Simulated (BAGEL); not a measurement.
# SiH (SMILES [SiH]): MRCI(5,5)/6-31G(d) (density fitting with qzvpp-jkfit, spherical functions)

What is the vertical doublet–quartet gap of SiH at MRCI(5,5)/6-31G* (density fitting with qzvpp-jkfit, spherical functions)? 

Program for the calculation: BAGEL 1.2.2.

3 further runs of the same task are left out: 3 set aside as unsound or not needed.

**What is known from experiment.**

Silylidyne, SiH: measured properties of the free radical

All values refer to the gas-phase diatomic molecule and, apart from the plasma measurement, describe its ground state. All are taken from reference works.

Electronic spectroscopy gives the rotational constant of the X ²Π state, B_e = 7.500 cm⁻¹ [5]. For ²⁸SiH this constant corresponds to the compiled bond lengths, which are 1.520 Å [2] and 1.521 Å [3].

For the vibration, molecular spectroscopy gives a harmonic wavenumber ω_e of 2045 cm⁻¹ for ²⁸SiH [4], while another compilation has 2041.8 cm⁻¹ [2]. Both are harmonic constants, so they compare directly with a calculated harmonic frequency and not with an anharmonic fundamental.

Laser-induced fluorescence detects the radical in silane or disilane plasmas, where it is excited from X ²Π to A ²Δ at 413 nm [6]. This corresponds to a photon energy of about 3.0 eV.

The compiled dissociation energy D₀ is 3.06 eV [4]. It is counted from the lowest vibrational level, so a well depth calculated without zero-point energy should be larger by roughly 0.13 eV, which far exceeds the last digit quoted.

Compiled thermochemical data give an enthalpy of formation from the elements of 376.6 ± 8.4 kJ/mol at 298 K [1]. That uncertainty, nearly 0.1 eV, limits how closely the value can test a calculated energy.

Sources

[1] a printed reference work, on enthalpies of formation of free radicals
[2] a printed reference work, on ab initio calculations of small molecule properties
[3] a printed reference work, on bond force constants and lengths of diatomic molecules
[4] a printed reference work, on spectroscopic constants of diatomic molecules
[5] a printed reference work, on spectroscopic constants of diatomic molecules
[6] a printed reference work, on laser-induced fluorescence detection of plasma species

This is context; the session makes no direct comparison.

### Step 1. Starting point

SiH: 2 atoms, total charge 0, spin state doublet. SMILES: `[SiH]`. Geometry: relaxed at GFN2-xTB.

Bond lengths: Si1–H2 1.517 Å.

### Step 2. The energy at MRCI(5,5)/6-31G(d) (density fitting with qzvpp-jkfit, spherical functions)

File job.json:

```json
{ "bagel" : [

{
  "title" : "molecule",
  "basis" : "6-31gs.json",
  "df_basis" : "qzvpp-jkfit",
  "angstrom" : true,
  "geometry" : [
    { "atom" : "Si", "xyz" : [       0.000000,       0.000000,       0.000000 ] },
    { "atom" : "H", "xyz" : [       0.000000,       0.000000,       1.516560 ] }
  ]
},

{ "title" : "hf", "charge" : 1 },

{ "title" : "casscf", "nstate" : 1, "nact" : 5, "nclosed" : 5, "nspin" : 1, "maxiter" : 200, "natocc" : true },

{ "title" : "print", "file" : "orbitals.molden", "orbitals" : true },

{ "title" : "smith", "method" : "mrci", "ncore" : 5 }

]}
```

The basis set 6-31G* is read from a file made from the Basis Set Exchange's data (not shown).

On the command line:

```
BAGEL_NUM_THREADS=1 BAGEL job.json > job.out
```

What it wrote:

```text
* using 1 threads per process

  ===============================================================
  ===============================================================

  *** Geometry ***

  { "atom" : "Si", "xyz" : [      0.000000,      0.000000,      0.000000 ] },
  { "atom" : "H", "xyz" : [      0.000000,      0.000000,      2.865883 ] },

  Number of auxiliary basis functions:      146

  Since a DF basis is specified, we compute 2- and 3-index integrals:
    o Being stored without compression. Storage requirement is 0.000 GB

  Number of basis functions:       20
  Number of electrons      :       15

    * METHOD: MOLECULE                             0.01

  *** RHF ***

  === Nuclear Repulsion ===
     4.8850562783

      * DIIS with orbital gradients will be used.

  === RHF iteration (6-31gs.json) ===
      0       -289.10284169          0.01455469           0.00
      1       -289.13419039          0.00341684           0.00
      2       -289.13539483          0.00053366           0.00
      3       -289.13543329          0.00007348           0.00
      4       -289.13543447          0.00000600           0.00
      5       -289.13543449          0.00000113           0.00
      6       -289.13543449          0.00000008           0.00
      7       -289.13543449          0.00000001           0.00
      8       -289.13543449          0.00000000           0.00
    * SCF iteration converged.

    * Permanent dipole moment:
           (   -0.000000,     0.000000,    -0.146755) a.u.

    * METHOD: HF                                   0.03

  ---------------------------
      CASSCF calculation
  ---------------------------

    * nstate   :      1
    * nclosed  :      5
    * nact     :      5
    * nvirt    :     10
  === CASSCF iteration (6-31gs.json) ===

    * Using the second-order algorithm

      0  0      -289.40840269     2.62e-02      0.00

      1  0      -289.43548703     2.67e-03      0.01

      2  0      -289.43783090     7.24e-04      0.01

      3  0      -289.43828823     4.05e-04      0.01

      4  0      -289.43843856     2.36e-04      0.01

      5  0      -289.43847791     1.36e-04      0.01

      6  0      -289.43848723     7.31e-05      0.01

      7  0      -289.43848935     3.73e-05      0.01

      8  0      -289.43848982     1.83e-05      0.01

      9  0      -289.43848993     8.83e-06      0.01

     10  0      -289.43848995     4.20e-06      0.01

     11  0      -289.43848995     1.99e-06      0.01

     12  0      -289.43848996     9.36e-07      0.01

     13  0      -289.43848996     4.40e-07      0.01

     14  0      -289.43848996     2.06e-07      0.01

     15  0      -289.43848996     9.68e-08      0.01

     16  0      -289.43848996     4.54e-08      0.01

     17  0      -289.43848996     2.13e-08      0.01

     18  0      -289.43848996     9.99e-09      0.01

    * Second-order optimization converged. *

     guess   0:   closed 11...                open ..1..

  === FCI iteration ===

      0  0      -289.40520698     1.74e-02      0.00
      1  0      -289.43696335     4.39e-03      0.00
      2  0      -289.43846050     5.57e-04      0.00
      3  0      -289.43848895     1.00e-04      0.00
      4  0      -289.43848993     1.65e-05      0.00
      5  0      -289.43848995     3.70e-06      0.00
      6  0      -289.43848996     6.22e-07      0.00
      7  0      -289.43848996     5.94e-08      0.00
      8  0      -289.43848996     7.10e-09      0.00
      9  0      -289.43848996     1.03e-09      0.00
     10  0      -289.43848996     1.80e-10      0.00
     11  0 *    -289.43848996     2.21e-11      0.00

     * ci vector, state   0, <S^2> = 0.7500
       22a..    -0.9784116869
       2.a2.    -0.1663312973
       .2a.2    -0.0834384862

    * METHOD: CASSCF                               0.12

    * METHOD: PRINT                                0.00

  === SMITH program ===

    * freezing 5 orbitals
    * XMS rotation is only appropriate for CASPT2, and will not be used with mrci

    * Approximate memory requirement for SMITH calulation per MPI process:
      o Storage requirement for T-amplitude, lambda, and residual is 0.00 GB
      o Storage requirement for MO integrals is 0.00 GB
    * Calculating and saving rdm4

    * Zeroth order energy : state  0       -2.0211622828

      ---- iteration ----

        0   0  -289.48092828     0.01139910      0.18
        1   0  -289.48242305     0.00254570      0.19
        2   0  -289.48251704     0.00073007      0.19
        3   0  -289.48252544     0.00021109      0.19
        4   0  -289.48252618     0.00005459      0.19
        5   0  -289.48252623     0.00001608      0.19
        6   0  -289.48252623     0.00000392      0.19
        7   0  -289.48252623     0.00000126      0.20
        8   0  -289.48252623     0.00000033      0.19

      -------------------

        0   0  -289.48392015     0.00000000      0.00

    * METHOD: SMITH                                1.73

  ===============================================================
```

It took 2.1 s on 1 thread of Arm Neoverse V2, shared host.

### Step 3. The quartet

File calc.json:

```json
{ "bagel": [

{
  "title": "molecule",
  "basis": "6-31gs.json",
  "df_basis": "qzvpp-jkfit",
  "angstrom": "true",
  "geometry": [
    { "atom": "Si", "xyz": [    0.000000,    0.000000,    0.000000 ] },
    { "atom": "H", "xyz": [    0.000000,    0.000000,    1.516560 ] }
  ]
},
{
  "title": "hf",
  "charge": 1
},
{
  "title": "casscf",
  "nstate": 1,
  "nact": 5,
  "nclosed": 5,
  "nspin": 3,
  "maxiter": 200,
  "natocc": "true"
},
{
  "title": "print",
  "file": "orbitals.molden",
  "orbitals": "true"
},
{
  "title": "smith",
  "method": "mrci",
  "ncore": 5
}

]}
```

The basis set 6-31G* is read from a file made from the Basis Set Exchange's data (not shown).

On the command line:

```
BAGEL_NUM_THREADS=1 BAGEL calc.json > calc.out
```

What it wrote:

```text
* using 1 threads per process

  ===============================================================
  ===============================================================

  *** Geometry ***

  { "atom" : "Si", "xyz" : [      0.000000,      0.000000,      0.000000 ] },
  { "atom" : "H", "xyz" : [      0.000000,      0.000000,      2.865883 ] },

  Number of auxiliary basis functions:      146

  Since a DF basis is specified, we compute 2- and 3-index integrals:
    o Being stored without compression. Storage requirement is 0.000 GB

  Number of basis functions:       20
  Number of electrons      :       15

    * METHOD: MOLECULE                             0.01

  *** RHF ***

  === Nuclear Repulsion ===
     4.8850562783

      * DIIS with orbital gradients will be used.

  === RHF iteration (6-31gs.json) ===
      0       -289.10284169          0.01455469           0.00
      1       -289.13419039          0.00341684           0.00
      2       -289.13539483          0.00053366           0.00
      3       -289.13543329          0.00007348           0.00
      4       -289.13543447          0.00000600           0.00
      5       -289.13543449          0.00000113           0.00
      6       -289.13543449          0.00000008           0.00
      7       -289.13543449          0.00000001           0.00
      8       -289.13543449          0.00000000           0.00
    * SCF iteration converged.

    * Permanent dipole moment:
           (   -0.000000,     0.000000,    -0.146755) a.u.

    * METHOD: HF                                   0.03

  ---------------------------
      CASSCF calculation
  ---------------------------

    * nstate   :      1
    * nclosed  :      5
    * nact     :      5
    * nvirt    :     10
  === CASSCF iteration (6-31gs.json) ===

    * Using the second-order algorithm

      0  0      -289.36837239     2.28e-02      0.00

      1  0      -289.38971782     1.63e-03      0.01

      2  0      -289.39149772     9.25e-04      0.01

      3  0      -289.39159058     3.65e-04      0.01

      4  0      -289.39160094     1.36e-04      0.01

      5  0      -289.39160222     4.97e-05      0.01

      6  0      -289.39160239     1.79e-05      0.01

      7  0      -289.39160241     6.42e-06      0.01

      8  0      -289.39160241     2.29e-06      0.01

      9  0      -289.39160241     8.19e-07      0.01

     10  0      -289.39160241     2.92e-07      0.01

     11  0      -289.39160241     1.04e-07      0.01

     12  0      -289.39160241     3.72e-08      0.01

     13  0      -289.39160241     1.33e-08      0.01

     14  0      -289.39160241     4.75e-09      0.01

    * Second-order optimization converged. *

     guess   0:   closed 1....                open .111.

  === FCI iteration ===

      0  0      -289.37303226     2.78e-02      0.00
      1  0      -289.39103810     4.51e-03      0.00
      2  0      -289.39159149     5.42e-04      0.00
      3  0      -289.39160132     1.46e-04      0.00
      4  0      -289.39160237     4.00e-05      0.00
      5  0      -289.39160241     4.76e-06      0.00
      6  0      -289.39160241     8.36e-07      0.00
      7  0      -289.39160241     1.59e-08      0.00
      8  0 *    -289.39160241     1.70e-15      0.00

     * ci vector, state   0, <S^2> = 3.7500
       2aaa.     0.9905244109
       .aaa2     0.0775600838
       abaaa    -0.0759633681
       .2aaa    -0.0563194553

    * METHOD: CASSCF                               0.09

    * METHOD: PRINT                                0.00

  === SMITH program ===

    * freezing 5 orbitals
    * XMS rotation is only appropriate for CASPT2, and will not be used with mrci

    * Approximate memory requirement for SMITH calulation per MPI process:
      o Storage requirement for T-amplitude, lambda, and residual is 0.00 GB
      o Storage requirement for MO integrals is 0.00 GB
    * Calculating and saving rdm4

    * Zeroth order energy : state  0       -1.6425668237

      ---- iteration ----

        0   0  -289.42728735     0.00769944      0.18
        1   0  -289.42831866     0.00192829      0.18
        2   0  -289.42839227     0.00049919      0.18
        3   0  -289.42839775     0.00015565      0.18
        4   0  -289.42839816     0.00003762      0.18
        5   0  -289.42839818     0.00001023      0.18
        6   0  -289.42839818     0.00000234      0.19
        7   0  -289.42839818     0.00000052      0.19

      -------------------

        0   0  -289.42935575     0.00000000      0.00

    * METHOD: SMITH                                1.49

  ===============================================================
```

Run time: 1.8 s. Hardware: 1 thread of Arm Neoverse V2, shared host.

### Step 4. Results

Level: MRCI(5,5)/6-31G* (density fitting with qzvpp-jkfit, spherical functions), 5 core orbitals frozen.

| quantity | value |
| --- | --- |
| doublet: total energy | -289.48253 Eh |
| quartet: total energy | -289.42840 Eh |
| vertical energy of the quartet above the doublet | 1.473 eV |

What this shows: At this shape the quartet lies 1.47 eV (34 kcal/mol) above the doublet. With the Davidson correction the energy (doublet) is -289.48392 Eh. With the Davidson correction the energy (quartet) is -289.42936 Eh.
